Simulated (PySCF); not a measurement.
# SiCl2 (SMILES Cl[Si]Cl): PBE/STO-6G

Aim: the vertical ionisation energy of SiCl2 at PBE/STO-6G, from 2 runs. Input form: a Python script.

The results are computed with PySCF 2.14.0.

12 further runs of the same task are left out: 4 that didn't finish, 8 set aside as unsound or not needed.

**Experimental background.**

Dichlorosilylene is a bent triatomic molecule with a singlet ground state, ¹A₁. The properties below are for the gas and are quoted from reference works.

Spectroscopy gives a ground-state Si–Cl bond length r₀ of 2.068 Å and a Cl–Si–Cl angle of 101.5° [4]. The r₀ length includes zero-point motion and should exceed the equilibrium length of a static calculation by a few thousandths of an ångström. The symmetric stretch ν₁ lies at 521.6 cm⁻¹ and the bend ν₂ at 200.6 cm⁻¹ [4].

The origin T₀₀ of the transition from the ground state to the excited ¹B₁ state is at 30013.5 cm⁻¹ [4], about 3.7 eV. In the excited state the bond shortens to 2.032 Å and the angle opens to 123.4° [4]. Because the angle changes by 21.9°, a vertical excitation energy calculated at the ground-state geometry lies above T₀₀; the closer counterpart is the energy difference between the two relaxed states, corrected for their zero-point energies. Laser-induced fluorescence detects the molecule in silicon chloride or chlorine plasmas with excitation at 320 nm [5]. That photon energy is about 0.15 eV above the origin, so the wavelength does not mark the origin itself.

For the standard enthalpy of formation of the gas, one compilation lists −171 ± 3 kJ/mol from mass spectrometry, −167 kJ/mol from tensimetric work and −163 ± 2 kJ/mol from flow, static and equilibrium measurements [1]. Other compiled values are −169 ± 3 kJ/mol at 298 K [3] and −165.64 kJ/mol [2]. These values span 8 kJ/mol, and the stated error ranges of the two extremes do not overlap. They can expose a gross error in a calculated enthalpy but are not a fine test.

Sources

[1] a printed reference work, on structures and heats of formation of silylenes
[2] a printed reference work, on thermochemical and exergy tables of inorganic chemicals
[3] a printed reference work, on enthalpies of formation of free radicals
[4] a printed reference work, on spectroscopy of triatomic heavy carbene analogs
[5] a printed reference work, on laser-induced fluorescence detection of plasma species

The runs below aren't set against these values.

### 1 The structure to begin with

SiCl2: 3 atoms, total charge 0, spin state singlet. As SMILES, `Cl[Si]Cl`. The coordinates come from a PBE0-D4/def2-TZVP relaxation.

Bond lengths: Cl1–Si2 2.077 Å, Si2–Cl3 2.077 Å. Angles: Cl1–Si2–Cl3 101.3°.

### 2 The energy at PBE/STO-6G

Contents of run.py:

```python
# Cl[Si]Cl
from pyscf import gto, dft

mol = gto.Mole()
mol.atom = 'Cl 0.293800 1.603800 0.338000; Si -0.770100 -0.010400 -0.422000; Cl 0.476300 -1.593400 0.084000'
mol.basis = 'sto-6g'
mol.spin = 0
mol.verbose = 3
mol.max_memory = 1860
mol.build()

myscf = dft.RKS(mol, xc='pbe')
myscf.conv_tol = 1e-10
myscf.grids.level = 5
myscf.kernel()
if not myscf.converged:
    myscf = myscf.newton().run(myscf.mo_coeff, myscf.mo_occ)

e_final = myscf.e_tot
print('Final energy', e_final)
```

Launch:

```
$ OMP_NUM_THREADS=1 python run.py
```

Standard output:

```text
converged SCF energy = -1205.17602904063
Final energy -1205.1760290406312
```

Run time: 3.6 s. Hardware: 1 thread of Arm Neoverse V2, shared host; peak memory 0.22 GiB.

### 3 The doublet cation at the same level

Contents of run.py:

```python
from pyscf import gto, dft

mol = gto.Mole()
mol.atom = 'Cl 0.293800 1.603800 0.338000; Si -0.770100 -0.010400 -0.422000; Cl 0.476300 -1.593400 0.084000'
mol.charge = 1
mol.spin = 1
mol.max_memory = 1860
mol.verbose = 3
mol.basis = 'sto-6g'
mol.build()

mf = dft.UKS(mol, xc='pbe')
mf.grids.level = 5
mf.conv_tol = 1e-10
mf.kernel()
if not mf.converged:
    mf = mf.newton().run(mf.mo_coeff, mf.mo_occ)

e_tot = mf.e_tot
print(f'total energy: {e_tot:.8f} hartree')
```

Launch:

```
$ OMP_NUM_THREADS=1 python run.py
```

Standard output:

```text
WARN: HOMO -0.260118516249538 >= LUMO -0.260118516249539

converged SCF energy = -1204.86860392039  <S^2> = 0.75240804  2S+1 = 2.0024066
total energy: -1204.86860392 hartree
```

It took 5.4 s on 1 thread of Arm Neoverse V2, shared host; peak memory 0.23 GiB.

### 4 Summary of results

Level: PBE/STO-6G.

```
                                          quantity           value
                       singlet SiCl2: total energy  -1205.17603 Eh
                      singlet SiCl2: dipole moment          2.37 D
                        singlet SiCl2: HOMO energy        -4.44 eV
                        singlet SiCl2: LUMO energy        -1.03 eV
                      singlet SiCl2: HOMO–LUMO gap         3.41 eV
                      doublet cation: total energy  -1204.86860 Eh
doublet cation: HOMO energy (highest over α and β)       -13.15 eV
 doublet cation: LUMO energy (lowest over α and β)       -12.23 eV
                              doublet cation: ⟨S²⟩           0.752
vertical ionisation energy (to the doublet cation)        8.365 eV
```

What this shows: The vertical ionisation energy comes to 8.37 eV (807 kJ/mol). −ε(HOMO) before ionisation, 4.44 eV, is 3.93 eV below this ionisation energy. In a minimal basis such a difference can be off by several eV, whatever the method. Mulliken charges (singlet SiCl2) run from -0.30 on Cl1 to +0.60 on Si2; they depend strongly on the basis. Mulliken charges (doublet cation) run from +0.01 on Cl1 to +0.97 on Si2; they depend strongly on the basis.
